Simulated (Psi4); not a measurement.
# TlCl (SMILES [Cl][Tl]) at wB97M-V/def2-TZVPP (core potential)

What is the vertical ionisation energy of TlCl at wB97M-V/def2-TZVPP (core potential)? The job is set up through a Python script.

The calculation is run with Psi4 1.11.

1 further run of the same task is left out (set aside as unsound or not needed).

**Experimental background.**

Thallium monochloride, TlCl, as a free molecule

Gaseous TlCl is a closed-shell diatomic in which thallium(I) keeps its 6s pair and is bound to chlorine by a largely ionic bond. In the $X\,^1\Sigma^+$ ground state, compiled spectroscopic constants give an equilibrium bond length $r_e = 2.485$ Å, a rotational constant $B_e = 0.0914\ \mathrm{cm^{-1}}$ and a harmonic frequency $\omega_e = 283.7\ \mathrm{cm^{-1}}$ [1]. The length and the rotational constant are consistent with each other for $^{205}\mathrm{Tl}^{35}\mathrm{Cl}$.

The polarity of the bond shows in the dipole moment, compiled as $4.44 \pm 0.09$ D [7]; this is an older value, and later measurements give about 4.54 D. It shows also in the $^{35}\mathrm{Cl}$ quadrupole coupling, $eQq/h = -15.8$ MHz from microwave hyperfine structure [6], far smaller in magnitude than in covalent $\mathrm{Cl_2}$. Another compilation gives the same magnitude without regard to sign [5].

For the strength of the bond, reference works give $D_0 = 369\ \mathrm{kJ\,mol^{-1}}$ for $^{205}\mathrm{Tl}^{35}\mathrm{Cl}$ [2], a dissociation energy of $364\ \mathrm{kJ\,mol^{-1}}$ [4], and a rounded 3.8 eV [3], which is compatible with both. Spin-orbit coupling is decisive here: it lowers the free thallium atom by roughly 0.6 eV relative to its multiplet average, so a calculation without it overestimates the dissociation energy by an amount of that order.

In the ultraviolet, the molecule has an absorption maximum at 251.9 nm [3], which is a band position and not an adiabatic excitation energy.

Sources

[1] a printed reference work, on spectroscopic constants of diatomic molecules
[2] a printed reference work, on Group 13 diatomic hydrides and halides
[3] a printed reference work, on molecular absorption spectrometry of diatomic metal halides
[4] a printed reference work, on melting points, boiling points and bond dissociation energies
[5] a printed reference work, on nuclear quadrupole coupling in diatomic halides
[6] a printed reference work, on nuclear quadrupole coupling constants and chemical bonding
[7] a printed reference work, on gas-phase electric dipole moments of inorganic molecules

The runs below aren't set against these values.

### Step 1. Starting point

The species is TlCl (2 atoms), meant as a singlet with charge 0. As SMILES, `[Cl][Tl]`. The bond length is the measured one.

Bond lengths: Cl1–Tl2 2.485 Å.

### Step 2. A single-point energy at wB97M-V/def2-TZVPP (core potential)

calc.py reads:

```python
import psi4

psi4.set_memory('1600 MB')
psi4.set_num_threads(1)
psi4.core.set_output_file('psi4.out', False)

m = psi4.geometry("""
0 1
Cl     0.000000     0.000000     0.000000
Tl     0.000000     0.000000     2.484826
symmetry c1
""")

options = {'basis': 'def2-TZVPP', 'puream': True, 'e_convergence': 1e-09, 'd_convergence': 1e-08, 'scf_type': 'pk', 'dft_radial_points': 99, 'dft_spherical_points': 590}
psi4.set_options(options)

e = psi4.energy("wb97m-v", molecule=m)
print(f'total energy {e:.8f} hartree = {e * 27.211386:.5f} eV')
```

Run with:

```
$ python calc.py
```

psi4.out:

```text
[...]
    !!!  WARNING: ECP capability is in beta. Please check occupations closely.  !!!
[...]
  Running in c1 symmetry.
[...]
  Nuclear repulsion =   76.027965020162384
[...]
  Multiplicity = 1
[...]
  Nalpha       = 19
  Nbeta        = 19
[...]
    Number of basis functions: 92
[...]
   @RKS iter   1:  -632.60956987539419   -1.13991e+00   5.16077e-03 DIIS/ADIIS
[...]
   @RKS iter  11:  -632.70642768057564   -3.12639e-11   6.23194e-09 DIIS
[...]
    Orbital Energies [Eh]
    ---------------------
    Doubly Occupied:
       1A   -101.802885     2A     -9.575729     3A     -7.276081
       4A     -7.274250     5A     -7.274250     6A     -5.163252
       7A     -3.133194     8A     -3.133194     9A     -3.125804
      10A     -0.874300    11A     -0.766756    12A     -0.766756
      13A     -0.760765    14A     -0.760765    15A     -0.753920
      16A     -0.504363    17A     -0.373514    18A     -0.373514
      19A     -0.348351
[...]
  @RKS Final Energy:  -632.70642768057564
   => Energetics <=
    Nuclear Repulsion Energy =             76.0279650201623838
    One-Electron Energy =               -1089.7989495672136400
    Two-Electron Energy =                 412.8717937800795426
    DFT Exchange-Correlation Energy =     -31.9582254772059287
    Empirical Dispersion Energy =           0.0000000000000000
    VV10 Nonlocal Energy =                  0.1509885636020769
    Total Energy =                       -632.7064276805756435
[...]
 Multipole Moments:
 ------------------------------------------------------------------------------------
     Multipole            Electronic (a.u.)      Nuclear  (a.u.)        Total (a.u.)
 ------------------------------------------------------------------------------------
 L = 1.  Multiply by 2.5417464519 to convert [e a0] to [Debye]
 Dipole X            :          0.0000003            0.0000000            0.0000003
 Dipole Y            :         -0.0000008            0.0000000           -0.0000008
 Dipole Z            :         55.5565310          -53.8212269            1.7353041
 Magnitude           :                                                    1.7353041
[...]
```

The script printed:

```text
total energy -632.70642768 hartree = -17216.81883 eV
```

Run time: 12 s. Hardware: 1 thread of Intel Xeon 6975P-C (Granite Rapids), shared host; peak memory 0.98 GiB.

### Step 3. The doublet cation at the same level

cltl.xyz reads:

```xyz
2
ClTl
Cl     0.000000     0.000000     0.000000
Tl     0.000000     0.000000     2.484826
```

calc.py reads:

```python
import psi4

psi4.set_memory(1600000000)
psi4.set_num_threads(1)
psi4.set_output_file('run.log', False)

with open('cltl.xyz') as f:
    atoms = ''.join(f.readlines()[2:])
m = psi4.geometry('1 2\n' + atoms + 'symmetry c1')

psi4.set_options({
    'reference': 'uks',
    'puream': True,
    'e_convergence': 1e-09,
    'd_convergence': 1e-08,
    'scf_type': 'pk',
    'dft_radial_points': 99,
    'dft_spherical_points': 590,
    'maxiter': 100,
})

e_tot, wfn = psi4.energy("wb97m-v/def2-TZVPP", return_wfn=True)
print(f'wb97m-v/def2-TZVPP energy: {e_tot:.10f} Eh')
```

Run with:

```
$ python calc.py
```

run.log:

```text
[...]
    !!!  WARNING: ECP capability is in beta. Please check occupations closely.  !!!
[...]
  Running in c1 symmetry.
[...]
  Nuclear repulsion =   76.027965020162384
[...]
  Multiplicity = 2
[...]
  Nalpha       = 19
  Nbeta        = 18
[...]
    Number of basis functions: 92
[...]
   @UKS iter   1:  -632.26115690119309   -7.91498e-01   4.00846e-03 DIIS/ADIIS
[...]
   @UKS iter  17:  -632.34828568235855   -1.56888e-11   5.98231e-09 DIIS
[...]
   @S^2 Observed:                7.612343744E-01
[...]
    Orbital Energies [Eh]
    ---------------------
    Alpha Occupied:
       1A   -102.112553     2A     -9.881618     3A     -7.594969
       4A     -7.576555     5A     -7.576555     6A     -5.423625
       7A     -3.391470     8A     -3.391304     9A     -3.391304
      10A     -1.168196    11A     -1.023186    12A     -1.023186
      13A     -1.022408    14A     -1.021213    15A     -1.021213
      16A     -0.769126    17A     -0.646779    18A     -0.646779
      19A     -0.631676
    Alpha Virtual:
      20A     -0.209790    21A     -0.209790    22A     -0.152261
      23A     -0.044451    24A     -0.044451    25A     -0.033964
[...]
  @UKS Final Energy:  -632.34828568235855
   => Energetics <=
    Nuclear Repulsion Energy =             76.0279650201623838
    One-Electron Energy =               -1079.4148499563875703
    Two-Electron Energy =                 402.7126867787261517
    DFT Exchange-Correlation Energy =     -31.8228330222572566
    Empirical Dispersion Energy =           0.0000000000000000
    VV10 Nonlocal Energy =                  0.1487454973977193
    Total Energy =                       -632.3482856823585507
[...]
 Multipole Moments:
 ------------------------------------------------------------------------------------
     Multipole            Electronic (a.u.)      Nuclear  (a.u.)        Total (a.u.)
 ------------------------------------------------------------------------------------
 L = 1.  Multiply by 2.5417464519 to convert [e a0] to [Debye]
 Dipole X            :         -0.0000000            0.0000000           -0.0000000
 Dipole Y            :          0.0000001            0.0000000            0.0000001
 Dipole Z            :         54.3011204          -53.8212269            0.4798935
 Magnitude           :                                                    0.4798935
[...]
```

Standard output:

```text
wb97m-v/def2-TZVPP energy: -632.3482856824 Eh
```

Run time: 20 s. Hardware: 1 thread of Intel Xeon 6975P-C (Granite Rapids), shared host; peak memory 0.99 GiB.

### Step 4. Summary of results

At wB97M-V/def2-TZVPP (core potential):

```
                                          quantity          value
                        singlet TlCl: total energy  -632.70643 Eh
                       singlet TlCl: dipole moment         4.41 D
                         singlet TlCl: HOMO energy       -9.48 eV
                         singlet TlCl: LUMO energy       -0.28 eV
                       singlet TlCl: HOMO–LUMO gap        9.20 eV
                      doublet cation: total energy  -632.34829 Eh
doublet cation: HOMO energy (highest over α and β)      -17.19 eV
 doublet cation: LUMO energy (lowest over α and β)      -10.06 eV
                              doublet cation: ⟨S²⟩          0.761
vertical ionisation energy (to the doublet cation)       9.746 eV
```

**Reading.** Removing an electron at fixed nuclei costs 9.75 eV (940 kJ/mol). −ε(HOMO) before ionisation, 9.48 eV, is 0.27 eV below this ionisation energy.
